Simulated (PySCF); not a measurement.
# UB3LYP/cc-pVTZ run of PH (SMILES [PH])

What is the energy change on altering one bond length of PH at UB3LYP/cc-pVTZ? 

Program for the calculation: PySCF 2.14.0.

6 further runs of the same task are left out: 6 set aside as unsound or not needed. Runs told in other sessions of the task aren't counted.

**What is known from experiment.**

The values here are for the free PH radical in the gas phase and its deuterated form PD, all taken from reference works. For the X ³Σ⁻ ground state, an equilibrium P–H bond length of 1.422 Å is tabulated [2]. Rotational analysis of the emission bands of ³¹P²H gives r₀ = 1.429 Å in the same state and 1.461 Å in the excited A ³Π state [3], so the bond lengthens by 0.032 Å on excitation. The r₀ values are effective lengths for the lowest vibrational level and include zero-point motion, which makes them longer than the equilibrium length by roughly 0.01 Å.

The rotational constants B₀, from the electronic emission spectrum, are 8.412 cm⁻¹ (X ³Σ⁻) and 8.025 cm⁻¹ (A ³Π) for ³¹P¹H, and 4.363 and 4.175 cm⁻¹ for the same two states of ³¹P²H [3]. Deuteration nearly halves B₀ because it almost doubles the reduced mass, while the drop from X to A in both isotopologues reflects the longer bond of the excited state. These constants also refer to the lowest vibrational level, and so lie slightly below the equilibrium constants.

The harmonic frequency ωₑ of the ground state is tabulated as 2380 cm⁻¹ [2], but this is an old value, and later measurements give about 2365 cm⁻¹. The electron affinity of the neutral radical is 1.03 eV [1].

Sources

[1] a printed reference work, on molecular dipole moments, polarizabilities and electron affinities
[2] a printed reference work, on ab initio calculations of small molecule properties
[3] a printed reference work, on spectroscopic constants of diatomic molecules

This is context; the session makes no direct comparison.

## 1. The structure to begin with

The species is PH (2 atoms), meant as a triplet with charge 0. SMILES: `[PH]`. The coordinates come from a GFN2-xTB relaxation.

Bond lengths: P1–H2 1.399 Å.

## 2. The energy at UB3LYP/cc-pVTZ

Input file job.py:

```python
# HP
from pyscf import gto, dft

mol = gto.Mole()
mol.atom = [
    ('P', (0.000000, 0.000000, 0.000000)),
    ('H', (0.000000, 0.000000, 1.399070)),
]
mol.verbose = 3
mol.max_memory = 1860
mol.basis = 'cc-pvtz'
mol.spin = 2
mol.charge = 0
mol.build()

ks = dft.UKS(mol, xc='b3lyp')
ks.conv_tol = 1e-10
ks.grids.level = 5
ks.kernel()
if not ks.converged:
    ks = ks.newton().run(ks.mo_coeff, ks.mo_occ)

etot = ks.e_tot
print('E(%s) = %.9f' % ('B3LYP', etot))
```

On the command line:

```sh
OMP_NUM_THREADS=1 python job.py
```

The log of the run:

```text
WARN: HOMO -0.202179419809984 >= LUMO -0.202179419809994

converged SCF energy = -341.909541289219  <S^2> = 2.0060883  2S+1 = 3.0040561
E(B3LYP) = -341.909541289
```

It took 3.6 s on 1 thread of Arm Neoverse V1, shared host; peak memory 0.26 GiB.

## 3. The distorted shape

Input file input.py:

```python
from pyscf import gto, dft

mol = gto.Mole()
mol.atom = 'P 0.000000 0.000000 -0.209830; H 0.000000 0.000000 1.399070'
mol.charge = 0
mol.max_memory = 1860
mol.basis = 'cc-pvtz'
mol.spin = 2
mol.verbose = 3
mol.build()

mf = dft.UKS(mol)
mf.xc = 'b3lyp'
mf.conv_tol = 1e-10
mf.grids.level = 5
mf.kernel()
if not mf.converged:
    mf = mf.newton().run(mf.mo_coeff, mf.mo_occ)

etot = mf.e_tot
print(f'total energy: {etot:.8f} hartree')
```

On the command line:

```sh
OMP_NUM_THREADS=1 python input.py
```

The log of the run:

```text
WARN: HOMO -0.197964734121644 >= LUMO -0.197964734121649

converged SCF energy = -341.901285923198  <S^2> = 2.0064215  2S+1 = 3.004278
total energy: -341.90128592 hartree
```

It took 3.9 s on 1 thread of Arm Neoverse V1, shared host; peak memory 0.25 GiB.

## 4. Outcome

At UB3LYP/cc-pVTZ:

| quantity | value |
| --- | --- |
| first shape: total energy | -341.90954 Eh |
| first shape: dipole moment | 0.49 D |
| first shape: HOMO energy (highest over α and β) | -6.97 eV |
| first shape: LUMO energy (lowest over α and β) | -3.30 eV |
| first shape: ⟨S²⟩ | 2.006 |
| distorted shape: total energy | -341.90129 Eh |
| distorted shape: dipole moment | 0.18 D |
| distorted shape: HOMO energy (highest over α and β) | -7.02 eV |
| distorted shape: LUMO energy (lowest over α and β) | -3.33 eV |
| distorted shape: ⟨S²⟩ | 2.006 |
| energy change with the P1–H2 bond stretched from 1.399 to 1.609 Å | 0.225 eV |

With the P1–H2 bond stretched from 1.399 to 1.609 Å the energy rises by 0.22 eV (21.7 kJ/mol). The first shape isn't relaxed at this level, so the change isn't measured from a minimum.
